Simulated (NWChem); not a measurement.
# PO (Phosphorus monoxide): UM06-2X/cc-pVTZ

What is the vertical ionisation energy of PO (Phosphorus monoxide) at UM06-2X/cc-pVTZ? 

The calculation is run with NWChem 7.3.0.

3 further runs of the same task are left out: 3 set aside as unsound or not needed. Runs told in other sessions of the task aren't counted.

**What is known from experiment.**

Q: How long is the bond?
A: Ultraviolet spectroscopy gives an equilibrium length $r_e = 1.4759$ Å [6]. An older compiled distance is $147.4$ pm [5]. Another old value, $1.449$ Å [4], is too short: it disagrees with the rotational constant below, whereas $1.4759$ Å fits it.

Q: What is the rotational constant?
A: For $^{31}\mathrm{P}^{16}\mathrm{O}$ in its $X\,^2\Pi$ ground state, the compiled $B_e$ is $0.7337$ cm$^{-1}$ [1].

Q: How far is the ground state split?
A: The two components of $X\,^2\Pi$ lie $223.8$ cm$^{-1}$ apart, an old value read from the heads of electronic bands [8].

Q: How strongly does PO bind an electron?
A: Compiled electron affinities of the neutral radical are $1.092$ eV [3] and $1.11$ eV [2], the latter being the older value. Spin-orbit coupling lowers neutral PO by half the doublet splitting, so a calculation without it overestimates the affinity by roughly $0.01$ eV on this account.

Q: How strong is the bond?
A: The compiled bond energy is $141$ kcal/mol [7]. Zero-point vibration takes up roughly $2$ kcal/mol of the well depth, so a static calculation should give a larger figure than a dissociation energy counted from the lowest vibrational level.

Sources

[1] a printed reference work, on spectroscopic constants of diatomic molecules
[2] a printed reference work, on molecular dipole moments, polarizabilities and electron affinities
[3] a printed reference work, on electron affinities of atoms and small molecules
[4] a printed reference work, on dissociation energies and lengths of chemical bonds
[5] a printed reference work, on bond energies and lengths of gaseous monoxides
[6] a printed reference work, on gas-phase molecular structures of inorganic molecules
[7] a printed reference work, on lone pairs, electronegativity and diatomic bond energies
[8] a printed reference work, on spectroscopic constants of diatomic molecules

This is context; the session makes no direct comparison.

### 1 Starting point

The species is PO (2 atoms), meant as a doublet with charge 0. SMILES: `O=[P]`. Geometry: relaxed at PBE0-D4/def2-TZVP.

Bond lengths: O1–P2 1.474 Å.

### 2 Energy and forces at UM06-2X/cc-pVTZ

Contents of op.nw:

```
start op
title "OP gradient"
memory total 2200 mb

geometry noautosym nocenter noautoz
  O        0.000000       0.000000      -0.009450
  P        0.000000       0.000000       1.464540
end

basis spherical bse
  * library cc-pVTZ
end

dft
  xc m06-2x
  mult 2
  grid xfine
  convergence energy 1e-08
  maxiter 100
  mulliken
  print low
end

task dft gradient
```

Run with:

```bash
nwchem op.nw > op.out
```

Standard output:

```text
[...]
 d= 0,ls=0.0,diis     1   -416.4436967457 -4.60D+02  7.31D-03  1.83D-01     2.4
[...]
 d= 0,ls=0.0,diis     9   -416.5342912778 -5.11D-09  5.08D-07  6.71D-09    17.6
[...]
         Total DFT energy =     -416.534291277785
      One electron energy =     -660.821604149948
           Coulomb energy =      232.948599494186
    Exchange-Corr. energy =      -31.742494689896
 Nuclear repulsion energy =       43.081208067873
[...]
      Total Density - Mulliken Population Analysis
     ---------------------------------------------
    Atom       Charge   Shell Charges
 -----------   ------   -------------------------------------------------------
    1 O    8     8.34   1.95  0.25  1.02  0.57  1.25  2.04  1.23  0.00  0.02  0.00
    2 P   15    14.66   2.00  1.85  0.21  1.17  0.66  5.75  0.58  1.47  0.68  0.11  0.14  0.04
[...]
      <S2> =      0.7535 (Exact =     0.7500)
                         DFT ENERGY GRADIENTS
    atom               coordinates                        gradient
                 x          y          z           x          y          z
   1 O       0.000000   0.000000  -0.017858    0.000000   0.000000   0.002780
   2 P       0.000000   0.000000   2.767579   -0.000000  -0.000000  -0.002780
 Task  times  cpu:       28.4s     wall:       28.4s
 Total times  cpu:       28.4s     wall:       28.4s
```

It took 29 s on 1 thread of Intel Xeon Platinum 8559C (Emerald Rapids), shared host; peak memory 0.13 GiB.

### 3 The singlet cation: a single-point energy at M06-2X/cc-pVTZ

Contents of test.nw:

```
start test
title "Phosphorus monoxide"
memory total 2200 mb
charge 1

geometry units angstrom noautosym nocenter noautoz
O        0.000000       0.000000      -0.009450
P        0.000000       0.000000       1.464540
end

basis spherical bse
O library cc-pVTZ
P library cc-pVTZ
end

dft
xc m06-2x
grid xfine
convergence energy 1e-08
maxiter 100
mulliken
print medium
end

task dft energy
```

Run with:

```bash
nwchem test.nw > test.out
```

Standard output:

```text
[...]
          Wavefunction type:  closed shell.
          No. of atoms     :     2
          No. of electrons :    22
[...]
          Charge           :     1
          Spin multiplicity:     1
[...]
          AO basis - number of functions:    64
[...]
              XC Information
              --------------
                       M06-2X Method XC Functional
                     Hartree-Fock (Exact) Exchange  0.540
                        M06-2X Exchange Functional  1.000
                      M06-2X Correlation Potential  1.000
[...]
 d= 0,ls=0.0,diis     1   -415.9586902485 -4.59D+02  2.52D-02  3.46D+00     2.8
[...]
 d= 0,ls=0.0,diis    11   -416.2214092250 -5.36D-10  3.49D-08  1.27D-11    18.9
         Total DFT energy =     -416.221409224993
      One electron energy =     -652.833903973935
           Coulomb energy =      224.919193748412
    Exchange-Corr. energy =      -31.387907067344
 Nuclear repulsion energy =       43.081208067873
[...]
      Total Density - Mulliken Population Analysis
     ---------------------------------------------
    Atom       Charge   Shell Charges
 -----------   ------   -------------------------------------------------------
    1 O    8     8.09   1.95  0.26  1.05  0.58  1.21  2.00  1.01  0.00  0.03  0.00
    2 P   15    13.91   2.00  1.85  0.24  1.31  0.46  5.75  0.52  1.27  0.25  0.10  0.12  0.03
[...]
```

Wall time 20 s (1 thread of Intel Xeon Platinum 8559C (Emerald Rapids), shared host); peak memory 0.12 GiB.

### 4 Results

Level: UM06-2X/cc-pVTZ.

```
                                          quantity          value
                          doublet PO: total energy  -416.53429 Eh
                                  doublet PO: ⟨S²⟩          0.753
              doublet PO: largest force on an atom     0.143 eV/Å
                      singlet cation: total energy  -416.22141 Eh
                       singlet cation: HOMO energy      -21.00 eV
                       singlet cation: LUMO energy      -10.41 eV
                     singlet cation: HOMO–LUMO gap       10.60 eV
vertical ionisation energy (to the singlet cation)       8.514 eV
```

In words: The vertical ionisation energy comes to 8.51 eV (821 kJ/mol).
